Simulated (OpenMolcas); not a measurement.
# SiH (SMILES [SiH]): levels of theory compared

Wanted: a comparison of 6 runs (UHF/cc-pVDZ, U-r2SCAN/cc-pVDZ, UB3LYP/cc-pVDZ, UM06-2X/cc-pVDZ, UPBE/cc-pVDZ, USVWN5/cc-pVDZ) of SiH. 

The calculation is run with OpenMolcas 26.06.

1 further run of the same task is left out (set aside as unsound or not needed).

**Experimental background.**

Silylidyne, SiH: measured properties of the free radical

All values refer to the gas-phase diatomic molecule and, apart from the plasma measurement, describe its ground state. All are taken from reference works.

Electronic spectroscopy gives the rotational constant of the X ²Π state, B_e = 7.500 cm⁻¹ [5]. For ²⁸SiH this constant corresponds to the compiled bond lengths, which are 1.520 Å [2] and 1.521 Å [3].

For the vibration, molecular spectroscopy gives a harmonic wavenumber ω_e of 2045 cm⁻¹ for ²⁸SiH [4], while another compilation has 2041.8 cm⁻¹ [2]. Both are harmonic constants, so they compare directly with a calculated harmonic frequency and not with an anharmonic fundamental.

Laser-induced fluorescence detects the radical in silane or disilane plasmas, where it is excited from X ²Π to A ²Δ at 413 nm [6]. This corresponds to a photon energy of about 3.0 eV.

The compiled dissociation energy D₀ is 3.06 eV [4]. It is counted from the lowest vibrational level, so a well depth calculated without zero-point energy should be larger by roughly 0.13 eV, which far exceeds the last digit quoted.

Compiled thermochemical data give an enthalpy of formation from the elements of 376.6 ± 8.4 kJ/mol at 298 K [1]. That uncertainty, nearly 0.1 eV, limits how closely the value can test a calculated energy.

Sources

[1] a printed reference work, on enthalpies of formation of free radicals
[2] a printed reference work, on ab initio calculations of small molecule properties
[3] a printed reference work, on bond force constants and lengths of diatomic molecules
[4] a printed reference work, on spectroscopic constants of diatomic molecules
[5] a printed reference work, on spectroscopic constants of diatomic molecules
[6] a printed reference work, on laser-induced fluorescence detection of plasma species

This is context; the session makes no direct comparison.

## 1. Starting point

SiH: 2 atoms, total charge 0, spin state doublet. As SMILES, `[SiH]`. The Si1–H2 distance was set to 3.063 Å, away from the relaxed value.

## 2. A single-point energy at UHF/cc-pVDZ (run 1)

Contents of run.input:

```
&GATEWAY
 BasLib
 $CurrDir
 Coord
 2
 bohr
 Si     0.00000000     0.00000000    -2.90877983
 H      0.00000000     0.00000000     2.88020718
 Basis
 cc-pVDZ
 Group
 NoSym

&SEWARD

&SCF
 UHF
 Spin
 2
 Thresholds
 1e-10 1e-07 1e-07 1e-05
 PrOrbitals
 1 1
```

The basis set cc-pVDZ is read from a file made from the Basis Set Exchange's data (not shown).

Command:

```sh
export MOLCAS_MEM=1860
pymolcas run.input > run.log
```

The log of the run:

```text
--- Start Module: gateway ---
[...]
--- Stop Module: gateway /rc=_RC_ALL_IS_WELL_ ---
--- Start Module: seward ---
[...]
      Basis functions           23
--- Stop Module: seward /rc=_RC_ALL_IS_WELL_ ---
--- Start Module: scf ---
[...]
       Convergence after  20 Iterations
[...]
::    Total SCF energy                               -289.3517083567
[...]
      Total spin, S                                     0.8901972534
[...]
      Total electronic charge=   15.000000
      Total            charge=   -0.000000
[...]
      Dipole Moment (debye):
      Origin of the operator (angstrom)=    0.0000    0.0000   -1.4327
                   X= -3.4156E-16               Y=  2.1290E-16               Z= -2.8122E-01           Total=  2.8122E-01
      Quadrupole Moment (debye*angstrom):
[...]
--- Stop Module: scf /rc=_RC_ALL_IS_WELL_ ---
[...]
```

It took 1.9 s on 1 thread of Arm Neoverse V1, shared host; peak memory 0.37 GiB.

## 3. A single-point energy at U-r2SCAN/cc-pVDZ (run 2)

Contents of run.inp:

```
&gateway
  baslib=$CurrDir
  coord
  2
  bohr
  Si     0.00000000     0.00000000    -2.90877983
  H      0.00000000     0.00000000     2.88020718
  basis=cc-pVDZ
  group=NoSym

&seward
  gridinput
  Grid=UltraFine
  End of Grid

&scf
  uhf
  spin=2
  ksdft=2
  1.0 MGGA_X_R2SCAN
  1.0 MGGA_C_R2SCAN
  thresholds=1e-10 1e-07 1e-07 1e-05
  prorbitals=1 1
```

The basis set cc-pVDZ is read from a file made from the Basis Set Exchange's data (not shown).

Command:

```sh
export MOLCAS_MEM=1860
pymolcas run.inp > run.log
```

The log of the run:

```text
--- Start Module: gateway ---
[...]
--- Stop Module: gateway /rc=_RC_ALL_IS_WELL_ ---
--- Start Module: seward ---
[...]
      Basis functions           23
--- Stop Module: seward /rc=_RC_ALL_IS_WELL_ ---
--- Start Module: scf ---
[...]
       Convergence after  37 Iterations
[...]
::    Total KS-DFT energy                            -289.8516598470
[...]
      Total spin, S                                     0.8195273308
[...]
      Total electronic charge=   15.000000
      Total            charge=   -0.000000
[...]
      Dipole Moment (debye):
      Origin of the operator (angstrom)=    0.0000    0.0000   -1.4327
                   X=  5.7340E-11               Y=  3.3721E-10               Z= -1.2991E+00           Total=  1.2991E+00
      Quadrupole Moment (debye*angstrom):
[...]
--- Stop Module: scf /rc=_RC_ALL_IS_WELL_ ---
[...]
```

Run time: 13 s. Hardware: 1 thread of Arm Neoverse V1, shared host; peak memory 0.37 GiB.

Runs 3 to 5 aren't shown in full; the table further down has their settings and results.

## 4. A single-point energy at USVWN5/cc-pVDZ (run 6)

Contents of run.inp:

```
* HSi Kohn-Sham DFT

&GATEWAY
 BasLib=$CurrDir
 Coord
 2
 bohr
 Si     0.00000000     0.00000000    -2.90877983
 H      0.00000000     0.00000000     2.88020718
 Basis=cc-pVDZ
 Group=NoSym

&SEWARD
 GridInput
 Grid=UltraFine
 End of Grid

&SCF
 UHF
 Spin=2
 KSDFT=SVWN5
 Thresholds=1e-10 1e-07 1e-07 1e-05
 PrOrbitals=1 1
```

The basis set cc-pVDZ is read from a file made from the Basis Set Exchange's data (not shown).

Command:

```sh
export MOLCAS_MEM=1860
pymolcas run.inp > run.log
```

The log of the run:

```text
--- Start Module: gateway ---
[...]
--- Stop Module: gateway /rc=_RC_ALL_IS_WELL_ ---
--- Start Module: seward ---
[...]
      Basis functions           23
--- Stop Module: seward /rc=_RC_ALL_IS_WELL_ ---
--- Start Module: scf ---
[...]
       Convergence after  23 Iterations
[...]
::    Total KS-DFT energy                            -288.6989996811
[...]
      Total spin, S                                     0.7159204389
[...]
      Total electronic charge=   15.000000
      Total            charge=   -0.000000
[...]
      Dipole Moment (debye):
      Origin of the operator (angstrom)=    0.0000    0.0000   -1.4327
                   X= -2.2289E-15               Y= -7.5177E-16               Z= -1.9168E+00           Total=  1.9168E+00
      Quadrupole Moment (debye*angstrom):
[...]
--- Stop Module: scf /rc=_RC_ALL_IS_WELL_ ---
[...]
```

Wall time 5.1 s (1 thread of Arm Neoverse V1, shared host); peak memory 0.37 GiB.

## 5. All runs side by side

| run | level | integration grid | energy (Eh) | dipole moment (D) | HOMO energy (eV) | LUMO energy (eV) | wall time |
| --- | --- | --- | --- | --- | --- | --- | --- |
| 1 | UHF/cc-pVDZ | – | -289.351708 | 0.28 | -8.20 | -0.03 | 1.9 s |
| 2 | U-r2SCAN/cc-pVDZ | UltraFine | -289.851660 | 1.30 | -5.17 | -4.35 | 13 s |
| 3 | UB3LYP/cc-pVDZ | UltraFine | -289.903177 | 1.63 | -5.58 | -3.77 | 7.2 s |
| 4 | UM06-2X/cc-pVDZ | UltraFine | -289.849958 | 1.04 | -6.39 | -2.52 | 41 s |
| 5 | UPBE/cc-pVDZ | UltraFine | -289.729245 | 1.56 | -4.86 | -4.61 | 7.8 s |
| 6 | USVWN5/cc-pVDZ | UltraFine | -288.699000 | 1.92 | -4.89 | -4.87 | 5.1 s |

## 6. Outcome

```
                                 quantity          value
                      run 6: total energy  -288.69900 Eh
                     run 6: dipole moment         1.92 D
run 6: HOMO energy (highest over α and β)       -4.89 eV
 run 6: LUMO energy (lowest over α and β)       -4.87 eV
                              run 6: ⟨S²⟩          1.228
```

**Reading.** The dipole moment (its size) runs from 0.28 D (UHF/cc-pVDZ) to 1.92 D (USVWN5/cc-pVDZ). Totals of different functionals can't be ranked against each other. Spin contamination of the reference: run 1 ⟨S²⟩ = 1.68, run 4 ⟨S²⟩ = 1.53, run 2 ⟨S²⟩ = 1.49, run 3 ⟨S²⟩ = 1.43, run 5 ⟨S²⟩ = 1.39, run 6 ⟨S²⟩ = 1.23. Where it is this large, the reference is a mixture of spin states, and values that rest on it are in doubt. All runs together took 76 s, the longest 41 s.
